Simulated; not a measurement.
**P2: shape, modes and thermochemistry**

What shape does P2 take? The plan is to relax it, check the end point by its vibrations and derive ideal-gas thermochemistry, and look at its orbitals and charge.

The runs use an electronic-structure code, Gaussian basis; RKS PBE0-D4/def2-TZVP.

Levels to be run: relaxation at PBE0-D4/def2-TZVP; harmonic vibrations at the same level; a single point in def2-TZVPP for the fields.

## (1) Starting geometry

SMILES `[P][P]`, 2 atoms, charge 0, spin multiplicity 1.

Atoms are counted from 1 here; the program's logs count them from 0.

Bond lengths: P1–P2 1.932 Å.

As a file:

```xyz
2
P2
P     0.00000    0.00000    0.96614
P     0.00000    0.00000   -0.96614
```

The start is a GFN2-xTB geometry.

## (2) Optimising with PBE0-D4/def2-TZVP

Contents of in.yaml:

```yaml
crystal:
  periodic: [false, false, false]
  atoms:
    - {symbol: P, position_ang: [0.000000, 0.000000, 0.966144]}
    - {symbol: P, position_ang: [0.000000, 0.000000, -0.966144]}
basis:
  gaussian: {orbitals: def2-TZVP}
hamiltonian: {xc: pbe0, dispersion: d4}
relax: {f_tol: 0.005, max_steps: 150}
```

Run with:

```
> dft run in.yaml --threads 2 --pin off --events-out ev --progress --plain --max-ram 32768MiB --backend cpu
```

After this run come: Harmonic vibrations; Orbitals, density and potential.

Q: Predict the results of all the runs planned. Wanted: point group; shift from the start; total energy; dispersion term; dipole moment; wavenumber; zero-point energy; HOMO, LUMO.

The runs gave:

```
                  quantity            value
               point group              D∞h
                     steps                3
shift from the start (rms)          0.025 Å
              total energy   -18570.3853 eV
           dispersion term          -40 meV
             dipole moment           0.00 D
                wavenumber         833 cm⁻¹
         zero-point energy       5.0 kJ/mol
       entropy at 298.15 K  217.8 J/(mol K)
                HOMO, LUMO  -8.10, -2.53 eV
```

In words: The relaxed geometry lies 0.025 Å (rms) from the start; P1–P2 went from 1.932 to 1.882 Å. All wavenumbers are real, so the end point is a minimum. The stiffest mode, 833 cm⁻¹, is a P–P stretch. The HOMO lies mostly on P1, P2 about 50 % each and the LUMO on P1, P2 about 50 % each.

**Sources of the measured values.**

Diphosphorus, P₂: measured properties of the free molecule

All the values here are for P₂ in the gas and are taken from reference works.

Spectroscopy gives the geometry and the vibration of the molecule in its electronic ground state, X ¹Σg⁺. Ultraviolet spectroscopy puts the equilibrium P–P distance at 1.8931 Å [8]. Other compiled equilibrium distances are 1.8939 Å [5] and 1.89 Å [7], so the two more closely quoted lengths differ by 0.0008 Å. The harmonic vibrational constant ωₑ is given as 780.89 cm⁻¹ [5] and 780.8 cm⁻¹ [7]. Both are harmonic constants, to be compared with a calculated harmonic frequency; the observed fundamental lies a few cm⁻¹ lower because the bond is anharmonic.

Ionisation of the neutral molecule requires 10.53 eV [9] or 10.56 eV [7], a difference of 0.03 eV.

For dissociation into two phosphorus atoms, the energy D₀ of the ground state is 5.031 eV [5]. A second compilation gives a dissociation energy of 5.03 eV [6], and a third gives a P–P bond energy of 117 kcal/mol [4], or about 5.1 eV. D₀ is counted from the lowest vibrational level, so the well depth from a static calculation has to be reduced by the zero-point energy, about 0.05 eV, before the two are compared.

Thermochemical data give the enthalpy of formation of the gas from white phosphorus. The compiled values are 144.0 ± 2 kJ/mol at 298.15 K [3] and 143.65 ± 2.1 kJ/mol [1], which agree well within their uncertainties. An older value, 33.82 kcal/mol at 298.15 K [2], is lower by roughly 2 kJ/mol. White phosphorus is not the most stable form of the element, and a calculation that takes black phosphorus as its reference should give a larger enthalpy of formation.

Sources

[1] a printed reference work, on standard thermodynamic properties of minerals and elements
[2] a printed reference work, on heats and free energies of formation of compounds
[3] a printed reference work, on standard thermochemical values of elements and compounds
[4] a printed reference work, on lone pairs, electronegativity and diatomic bond energies
[5] a printed reference work, on spectroscopic constants of diatomic molecules
[6] a printed reference work, on electron affinities and diatomic molecule dissociation energies
[7] a printed reference work, on atomic polarizabilities and spectroscopic constants of diatomic molecules
[8] a printed reference work, on gas-phase molecular structures of inorganic molecules
[9] a printed reference work, on ionic radii, ionisation potentials and electron affinities

A printed reference work, data compilation reports, for the gas of P2: vibrational band 775 cm⁻¹.

Wall time of the runs with 2 atoms in the input: PBE0-D4/def2-TZVPP single point, 0.51 s; PBE0-D4/def2-TZVP relaxation, 1.9 s; PBE0-D4/def2-TZVP vibrational analysis, 2.6 s. They ran on 2 threads of AMD EPYC 7R13. Each time covers all that its run computed. The hosts were shared, and the program was a development build.
